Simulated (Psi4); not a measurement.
# HF/STO-3G run of BrCl (SMILES ClBr)

Aim: the vertical electron affinity of BrCl at HF/STO-3G, from 2 runs. 

The calculation is run with Psi4 1.11.

2 further runs of the same task are left out: 2 set aside as unsound or not needed.

**What is known from experiment.**

The values below refer to the gaseous diatomic molecule and come from reference works.

Microwave spectroscopy gives an equilibrium bond length r_e of 2.136091 ± 0.000021 Å [4]. Other compiled bond lengths are 2.138 Å [6] and 2.14 Å, the latter resting mainly on molecular spectroscopy [5]. Because r_e refers to the minimum of the potential curve, it can be compared directly with a calculated minimum, without a vibrational correction.

The energy for dissociation into gaseous Br and Cl atoms is listed as 51.5 kcal/mol at 298 K [1]. Compiled bond energies are 51.5 kcal/mol [2] and 52.1 kcal/mol [3]. The formation enthalpy at 298 K, combined with the well-known enthalpies of the atoms, leads to slightly more than 52 kcal/mol, which favours the higher figure at that temperature. A static calculation without spin–orbit coupling should give a larger well depth. Fine structure of the separated atoms, chiefly bromine, lowers the measured energy by about 4 kcal/mol, and zero-point motion lowers it by a further 0.6 kcal/mol or so. Thermal enthalpy at 298 K restores about 0.7 kcal/mol.

The standard enthalpy of formation of the gas is 14.6 kJ/mol [7], also given as 3.50 kcal/mol at 298 K [8]. At 0 K it is 5.28 kcal/mol [9]. The two temperatures involve different reference states, since bromine is liquid at 298 K and crystalline at 0 K.

The electric dipole moment has a magnitude of 0.52 D [10].

The nuclear quadrupole coupling constant eQq/h of ³⁵Cl, from hyperfine structure in the microwave rotational spectrum, is −103.6 MHz [12]; a 1955 compilation gives the same magnitude [11]. This is an early value, and later microwave work puts the magnitude roughly 1 % lower. For ⁷⁹Br the magnitude is 876.8 MHz [11].

Sources

[1] a printed reference work, on bond dissociation energies of gaseous molecules
[2] a printed reference work, on lone pairs, electronegativity and diatomic bond energies
[3] a printed reference work, on bond properties of heteronuclear diatomic molecules
[4] a printed reference work, on nuclear moments and diatomic microwave bond lengths
[5] a printed reference work, on bond energies and bond lengths of simple molecules
[6] a printed reference work, on bond force constants and lengths of diatomic molecules
[7] a printed reference work, on standard thermodynamic properties of inorganic substances
[8] a printed reference work, on thermodynamic properties of gaseous interhalogen compounds
[9] a printed reference work, on thermochemical properties of bromine and cadmium compounds
[10] a printed reference work, on molecular shape, bond polarity and dipole moments
[11] a printed reference work, on nuclear quadrupole coupling in diatomic halides
[12] a printed reference work, on nuclear quadrupole coupling constants and chemical bonding

The runs below aren't set against these values.

## Step 1: The molecule

BrCl: 2 atoms, total charge 0, spin state singlet. SMILES: `ClBr`. The bond length is the measured one.

Bond lengths: Cl1–Br2 2.136 Å.

## Step 2: Energy and forces at HF/STO-3G

Input file calc.inp:

```
memory 1.6 GB

molecule {
  0 1
  Cl
  Br 1 2.136065
  units angstrom
  symmetry c1
}

set {
  puream        true
  e_convergence 1e-09
  d_convergence 1e-08
  scf_type      pk
}

energy_value, wavefunction = gradient("hf/STO-3G", return_wfn=True)
oeprop(wavefunction, "WIBERG_LOWDIN_INDICES", "MULLIKEN_CHARGES", "DIPOLE", title="HF")
print_variables()
```

Command:

```bash
$ psi4 -i calc.inp -o calc.out -n 1
```

calc.out:

```text
[...]
  Running in c1 symmetry.
[...]
  Nuclear repulsion =  147.402087646513593
[...]
  Multiplicity = 1
[...]
  Nalpha       = 26
  Nbeta        = 26
[...]
    Number of basis functions: 27
[...]
   @RHF iter   1: -2999.20914130441088   -1.46435e+00   5.29958e-03 ADIIS/DIIS
[...]
   @RHF iter   7: -2999.22630002155211   -4.54747e-13   7.33333e-11 DIIS
[...]
    Orbital Energies [Eh]
    ---------------------
    Doubly Occupied:
       1A   -484.565650     2A   -103.732418     3A    -63.290110
       4A    -57.840905     5A    -57.837662     6A    -57.837662
       7A    -10.416035     8A     -9.232311     9A     -7.860808
      10A     -7.853820    11A     -7.853820    12A     -6.986378
      13A     -6.969064    14A     -6.969064    15A     -2.344065
      16A     -2.337916    17A     -2.337916    18A     -2.320649
      19A     -2.320649    20A     -1.074041    21A     -0.842662
      22A     -0.476752    23A     -0.469714    24A     -0.469714
      25A     -0.349464    26A     -0.349464
[...]
  @RHF Final Energy: -2999.22630002155211
   => Energetics <=
    Nuclear Repulsion Energy =            147.4020876465135927
    One-Electron Energy =               -4483.3793470568016346
    Two-Electron Energy =                1336.7509593887355095
    Total Energy =                      -2999.2263000215525608
[...]
  -Total Gradient:
     Atom            X                  Y                   Z
    ------   -----------------  -----------------  -----------------
       1        0.000000000000    -0.000000000000     0.022350541919
       2       -0.000000000000     0.000000000000    -0.022350542035
[...]
 Multipole Moments:
 ------------------------------------------------------------------------------------
     Multipole            Electronic (a.u.)      Nuclear  (a.u.)        Total (a.u.)
 ------------------------------------------------------------------------------------
 L = 1.  Multiply by 2.5417464519 to convert [e a0] to [Debye]
 Dipole X            :         -0.0000000            0.0000000           -0.0000000
 Dipole Y            :          0.0000000            0.0000000            0.0000000
 Dipole Z            :          4.6301515           -4.1717849            0.4583666
 Magnitude           :                                                    0.4583666
[...]
  Mulliken Charges: (a.u.)
   Center  Symbol    Alpha    Beta     Spin     Total
       1    CL     8.57583  8.57583  0.00000 -0.15166
       2    BR    17.42417 17.42417  0.00000  0.15166
   Total alpha = 26.00000, Total beta = 26.00000, Total charge =  0.00000
  Wiberg Bond Indices using Orthogonal Lowdin Orbitals:
[...]
```

Wall time 2.4 s (1 thread of AMD EPYC 7R43 (Zen 3), shared host); peak memory 0.19 GiB.

## Step 3: The doublet anion: the energy at UHF/STO-3G

Input file calc.inp:

```
memory 1.6 GB

molecule {
  -1 2
  Cl     0.00000000     0.00000000     0.00000000
  Br     0.00000000     0.00000000     4.03657783
  units bohr
  symmetry c1
}

set basis STO-3G
set reference uhf
set puream true
set e_convergence 1e-09
set d_convergence 1e-08
set scf_type pk
set maxiter 100

energy("scf")
```

Command:

```bash
$ psi4 -i calc.inp -o calc.out -n 1
```

calc.out:

```text
[...]
  Running in c1 symmetry.
[...]
  Nuclear repulsion =  147.402087872042841
[...]
  Multiplicity = 2
[...]
  Nalpha       = 27
  Nbeta        = 26
[...]
    Number of basis functions: 27
[...]
   @UHF iter   1: -2999.07359052634274   -1.32880e+00   2.85648e-03 ADIIS/DIIS
[...]
   @UHF iter   7: -2999.07711533179054   -5.00222e-12   6.76848e-09 DIIS
[...]
   @S^2 Observed:                7.500000000E-01
[...]
    Orbital Energies [Eh]
    ---------------------
    Alpha Occupied:
       1A   -484.071922     2A   -103.229719     3A    -62.805559
       4A    -57.356773     5A    -57.352442     6A    -57.352442
       7A     -9.943582     8A     -8.769753     9A     -7.394935
      10A     -7.380014    11A     -7.380014    12A     -6.525312
      13A     -6.508725    14A     -6.508725    15A     -1.873843
      16A     -1.869527    17A     -1.869527    18A     -1.859403
      19A     -1.859403    20A     -0.720771    21A     -0.529319
      22A     -0.206087    23A     -0.116896    24A     -0.116896
      25A     -0.004426    26A     -0.004426    27A      0.147970
    Alpha Virtual:
[...]
  @UHF Final Energy: -2999.07711533179054
   => Energetics <=
    Nuclear Repulsion Energy =            147.4020878720428414
    One-Electron Energy =               -4506.3061730555727991
    Two-Electron Energy =                1359.8269698517392499
    Total Energy =                      -2999.0771153317905373
  UHF NO Occupations:
  HONO-2 :   25  A 2.0000000
  HONO-1 :   26  A 2.0000000
[...]
 Multipole Moments:
 ------------------------------------------------------------------------------------
     Multipole            Electronic (a.u.)      Nuclear  (a.u.)        Total (a.u.)
 ------------------------------------------------------------------------------------
 L = 1.  Multiply by 2.5417464519 to convert [e a0] to [Debye]
 Dipole X            :          0.0000000            0.0000000            0.0000000
 Dipole Y            :         -0.0000000            0.0000000           -0.0000000
 Dipole Z            :          5.1371790           -4.1717849            0.9653941
 Magnitude           :                                                    0.9653941
[...]
```

Wall time 2.3 s (1 thread of AMD EPYC 7R43 (Zen 3), shared host); peak memory 0.19 GiB.

## Step 4: What came out

At HF/STO-3G:

| quantity | value |
| --- | --- |
| singlet BrCl: total energy | -2999.22630 Eh |
| singlet BrCl: dipole moment | 1.17 D |
| singlet BrCl: HOMO energy | -9.51 eV |
| singlet BrCl: LUMO energy | 4.10 eV |
| singlet BrCl: HOMO–LUMO gap | 13.61 eV |
| singlet BrCl: largest force on an atom | 1.149 eV/Å |
| doublet anion: total energy | -2999.07712 Eh |
| doublet anion: HOMO energy (highest over α and β) | 4.03 eV |
| doublet anion: LUMO energy (lowest over α and β) | 15.67 eV |
| doublet anion: ⟨S²⟩ | 0.750 |
| vertical electron affinity (to the doublet anion) | -4.060 eV |

In words: The anion lies 4.06 eV (392 kJ/mol) above the neutral: the electron isn't bound at this level, and such a value depends on the basis. Without diffuse functions anions come out too high. Hartree–Fock misses the correlation that binds many anions. The largest force (singlet BrCl) is 1.15 eV/Å: the shape isn't a stationary point for this species at this level. In a minimal basis such a difference can be off by several eV, whatever the method. The HOMO (doublet anion) lies at positive energy, 4.03 eV: the electron is unbound at this level or held by a compact basis; values depend on the basis.
